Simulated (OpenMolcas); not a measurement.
**A workflow on quartet SiH**

Wanted: a series of 9 runs (ROHF/6-311G, CASSCF(5,5)/6-311G, CASPT2(5,5)/6-311G, CASPT2[IPEA 0](5,5)/6-311G, SC-NEVPT2(5,5)/6-311G, PC-NEVPT2(5,5)/6-311G, MC-PDFT[tPBE](5,5)/6-311G, MRCI(5,5)/6-311G, and more) of quartet SiH. 

The calculation is run with OpenMolcas 26.06.

**Experimental background.**

Silylidyne, SiH: measured properties of the free radical

All values refer to the gas-phase diatomic molecule and, apart from the plasma measurement, describe its ground state. All are taken from reference works.

Electronic spectroscopy gives the rotational constant of the X ²Π state, B_e = 7.500 cm⁻¹ [5]. For ²⁸SiH this constant corresponds to the compiled bond lengths, which are 1.520 Å [2] and 1.521 Å [3].

For the vibration, molecular spectroscopy gives a harmonic wavenumber ω_e of 2045 cm⁻¹ for ²⁸SiH [4], while another compilation has 2041.8 cm⁻¹ [2]. Both are harmonic constants, so they compare directly with a calculated harmonic frequency and not with an anharmonic fundamental.

Laser-induced fluorescence detects the radical in silane or disilane plasmas, where it is excited from X ²Π to A ²Δ at 413 nm [6]. This corresponds to a photon energy of about 3.0 eV.

The compiled dissociation energy D₀ is 3.06 eV [4]. It is counted from the lowest vibrational level, so a well depth calculated without zero-point energy should be larger by roughly 0.13 eV, which far exceeds the last digit quoted.

Compiled thermochemical data give an enthalpy of formation from the elements of 376.6 ± 8.4 kJ/mol at 298 K [1]. That uncertainty, nearly 0.1 eV, limits how closely the value can test a calculated energy.

Sources

[1] a printed reference work, on enthalpies of formation of free radicals
[2] a printed reference work, on ab initio calculations of small molecule properties
[3] a printed reference work, on bond force constants and lengths of diatomic molecules
[4] a printed reference work, on spectroscopic constants of diatomic molecules
[5] a printed reference work, on spectroscopic constants of diatomic molecules
[6] a printed reference work, on laser-induced fluorescence detection of plasma species

The runs below aren't set against these values.

## (1) The molecule

SiH has 2 atoms, charge 0, and is taken as a quartet. As SMILES of the parent species, `[SiH]`. The coordinates come from a GFN2-xTB relaxation. That shape belongs to the parent species and isn't relaxed for this state.

Bond lengths: Si1–H2 1.517 Å.

## (2) A single-point energy at ROHF/6-311G (run 1)

The input, step1.inp:

```
>>> EXPORT MOLCAS_PRINT=2

&GATEWAY
  BasLib=$CurrDir
  Coord
  2
  angstrom
  Si       0.000000       0.000000       0.000000
  H        0.000000       0.000000       1.516560
  Basis=6-311G
  Group=NoSym

&SEWARD

&SCF
  UHF
  Spin=4
  PrOrbitals=1 1

&RASSCF
  FileOrb=$Project.UnaOrb
  Spin=4
  Nactel=3 0 0
  Inactive=6
  Ras2=3
  OutOrbitals=Canonical
  OrbListing=Nothing
```

The basis set 6-311G is read from a file made from the Basis Set Exchange's data (not shown).

Run with:

```
$ export MOLCAS_MEM=1860
$ pymolcas step1.inp > step1.log
```

The log of the run, cut to the lines that bear on the results:

```text
--- Start Module: gateway ---
[...]
--- Stop Module: gateway /rc=_RC_ALL_IS_WELL_ ---
[...]
      Basis functions           24
[...]
--- Start Module: scf ---
[...]
       Convergence after  15 Iterations
[...]
::    Total SCF energy                               -289.3842454837
[...]
      Total spin, S                                     1.5002404086
[...]
--- Stop Module: scf /rc=_RC_ALL_IS_WELL_ ---
--- Start Module: rasscf ---
[...]
      Number of active orbitals                  3
[...]
      Spin quantum number                      1.5
[...]
      Active orbitals                            3
[...]
      Number of CSFs                             1
[...]
      Number of root(s) required                 1
[...]
      Convergence after  7 iterations
[...]
      printout of CI-coefficients larger than  0.05 for root  1
      energy=    -289.383714
      conf/sym  111     Coeff  Weight
             1  uuu   1.00000 1.00000
      Natural orbitals and occupation numbers for root  1
      sym 1:   1.000000   1.000000   1.000000
      ************************************************************************************************************************
      *                                                    Final results                                                     *
[...]
::    RASSCF root number  1 Total energy:   -289.38371436
[...]
      Total electronic charge=   15.000000
      Total            charge=   -0.000000
[...]
      Dipole Moment (debye):
      Origin of the operator (angstrom)=    0.0000    0.0000    0.0527
                   X=  1.1629E-08               Y=  1.0557E-08               Z= -5.4924E-01           Total=  5.4924E-01
      Quadrupole Moment (debye*angstrom):
[...]
--- Stop Module: rasscf /rc=_RC_ALL_IS_WELL_ ---
[...]
```

Run time: 3.6 s. Hardware: 1 thread of Intel Xeon Platinum 8259CL at 2.50GHz (Skylake/Cascade Lake), shared host; peak memory 0.37 GiB.

## (3) The energy at CASSCF(5,5)/6-311G (run 2)

The input, step2.inp:

```
* HSi CASSCF
>>> EXPORT MOLCAS_PRINT=2

&GATEWAY
 BasLib
 $CurrDir
 Coord
 2
 angstrom
 Si       0.000000       0.000000       0.000000
 H        0.000000       0.000000       1.516560
 Basis
 6-311G
 Group
 NoSym

&SEWARD

&RASSCF
 FileOrb
 $CurrDir/step1.RasOrb
 Spin
 4
 Nactel
 5 0 0
 Inactive
 5
 Ras2
 5
 OrbListing
 Nothing
```

The basis set 6-311G is read from a file made from the Basis Set Exchange's data (not shown).

Run with:

```
$ export MOLCAS_MEM=1860
$ pymolcas step2.inp > step2.log
```

The log of the run, cut to the lines that bear on the results:

```text
--- Start Module: gateway ---
[...]
--- Stop Module: gateway /rc=_RC_ALL_IS_WELL_ ---
--- Start Module: seward ---
[...]
      Basis functions           24
--- Stop Module: seward /rc=_RC_ALL_IS_WELL_ ---
[...]
--- Start Module: rasscf ---
[...]
      Number of active orbitals                  5
[...]
      Spin quantum number                      1.5
[...]
      Active orbitals                            5
[...]
      Number of CSFs                            24
[...]
      Number of root(s) required                 1
[...]
 ###    WARNING: Large orbital rotation.                                     ###
 ###############################################################################
      Molecular orbital  10 of symmetry 1 MO space 2  weight is    0.490068
[...]
      Convergence after 10 iterations
[...]
      printout of CI-coefficients larger than  0.05 for root  1
      energy=    -289.404310
      conf/sym  11111     Coeff  Weight
             1  2uuu0   0.98809 0.97632
            10  uduuu  -0.06038 0.00365
            11  02uuu   0.06348 0.00403
            12  uuduu  -0.06912 0.00478
            24  0uuu2   0.08260 0.00682
      Natural orbitals and occupation numbers for root  1
      sym 1:   1.965537   1.002158   1.000000   1.000000   0.032305
      ************************************************************************************************************************
      *                                                    Final results                                                     *
[...]
::    RASSCF root number  1 Total energy:   -289.40431002
[...]
      Total electronic charge=   15.000000
      Total            charge=   -0.000000
[...]
      Dipole Moment (debye):
      Origin of the operator (angstrom)=    0.0000    0.0000    0.0527
                   X= -1.0464E-12               Y= -9.9490E-13               Z= -3.4007E-01           Total=  3.4007E-01
      Quadrupole Moment (debye*angstrom):
[...]
--- Stop Module: rasscf /rc=_RC_ALL_IS_WELL_ ---
[...]
```

Run time: 3.3 s. Hardware: 1 thread of Intel Xeon Platinum 8259CL at 2.50GHz (Skylake/Cascade Lake), shared host; peak memory 0.37 GiB.

Runs 3 to 8 aren't shown in full; the table further down has their settings and results.

## (4) A single-point energy at MRACPF(5,5)/6-311G (run 9)

The input, step9.inp:

```
&gateway
baslib=$CurrDir
coord
2
angstrom
Si       0.000000       0.000000       0.000000
H        0.000000       0.000000       1.516560
basis=6-311G
group=NoSym
&seward
&rasscf
fileorb=$CurrDir/step2.RasOrb
spin=4
nactel=5 0 0
inactive=5
ras2=5
orblisting=Nothing
&motra
lumorb
frozen=5
&guga
electrons=5
spin=4
inactive=0
active=5
ciall=1
&mrci
acpf
```

The basis set 6-311G is read from a file made from the Basis Set Exchange's data (not shown).

Run with:

```
$ export MOLCAS_MEM=1860
$ pymolcas step9.inp > step9.log
```

The log of the run, cut to the lines that bear on the results:

```text
--- Start Module: gateway ---
[...]
--- Stop Module: gateway /rc=_RC_ALL_IS_WELL_ ---
[...]
      Basis functions           24
[...]
      Number of active orbitals                  5
[...]
      Spin quantum number                      1.5
[...]
      Active orbitals                            5
[...]
      Number of CSFs                            24
[...]
      Number of root(s) required                 1
[...]
      Convergence after  4 iterations
[...]
      printout of CI-coefficients larger than  0.05 for root  1
      energy=    -289.404310
      conf/sym  11111     Coeff  Weight
             1  2uuu0   0.98809 0.97632
            10  uduuu  -0.06038 0.00365
            11  02uuu   0.06348 0.00403
            12  uuduu  -0.06912 0.00478
            24  0uuu2   0.08260 0.00682
      Natural orbitals and occupation numbers for root  1
      sym 1:   1.965537   1.002158   1.000000   1.000000   0.032305
      ************************************************************************************************************************
      *                                                    Final results                                                     *
[...]
::    RASSCF root number  1 Total energy:   -289.40431002
[...]
      Dipole Moment (debye):
      Origin of the operator (angstrom)=    0.0000    0.0000    0.0527
                   X= -6.1832E-14               Y= -1.7613E-13               Z= -3.4007E-01           Total=  3.4007E-01
      Quadrupole Moment (debye*angstrom):
[...]
      *** WARNING: Default frozen orbitals is overwritten by user input.
      *** Default values:   2
[...]
--- Start Module: guga ---
[...]
--- Stop Module: guga /rc=_RC_ALL_IS_WELL_ ---
--- Start Module: mrci ---
[...]
       USE THE DEFAULT ACPF G-VALUE GFAC=  0.40000000000000002
[...]
    MR ACPF CALCULATION.
[...]
            REFERENCE CI ENERGY:  -289.40431002
[...]
        ACPF CORRELATION ENERGY:    -0.01450049
                    ACPF ENERGY:  -289.41881051
[...]
      Total electronic charge=   15.000000
      Total            charge=    0.000000
[...]
  ACPF State   1     Total energy:   -289.41881051
[...]
--- Stop Module: mrci /rc=_RC_ALL_IS_WELL_ ---
[...]
```

It took 3.3 s on 1 thread of Intel Xeon Platinum 8259CL at 2.50GHz (Skylake/Cascade Lake), shared host; peak memory 0.37 GiB.

## (5) All runs side by side

```csv
run,level,active rule,inactive,energy (Eh),dipole moment (D) of the reference,wall time
1,ROHF/6-311G,–,–,-289.383714,0.55,3.6 s
2,"CASSCF(5,5)/6-311G",full valence,5,-289.404310,0.34,3.3 s
3,"CASPT2(5,5)/6-311G",full valence,5,-289.415372,0.34,2.6 s
4,"CASPT2[IPEA 0](5,5)/6-311G",full valence,5,-289.416600,0.34,3 s
5,"SC-NEVPT2(5,5)/6-311G",full valence,5,-289.414281,0.34,2.5 s
6,"PC-NEVPT2(5,5)/6-311G",full valence,5,-289.414441,0.34,2.7 s
7,"MC-PDFT[tPBE](5,5)/6-311G",full valence,5,-289.756013,0.34,2.8 s
8,"MRCI(5,5)/6-311G",full valence,5,-289.418710,0.34,3.6 s
9,"MRACPF(5,5)/6-311G",full valence,5,-289.418811,0.34,3.3 s
```

## (6) Outcome

```
                                                 quantity          value
                  run 9, MRACPF(5,5)/6-311G: total energy  -289.41881 Eh
run 9, MRACPF(5,5)/6-311G: dipole moment (CASSCF density)         0.34 D
```

In words: Below the ROHF energy at the same shape and in the same basis (6-311G): CASSCF(5,5) -20.6 mEh; CASPT2(5,5) -31.7 mEh; CASPT2[IPEA 0](5,5) -32.9 mEh; SC-NEVPT2(5,5) -30.6 mEh; PC-NEVPT2(5,5) -30.7 mEh; MRCI(5,5) -35.0 mEh. Active-space methods hold only the correlation inside their space unless a perturbation or CI step follows. All runs together took 28 s, the longest 3.6 s.
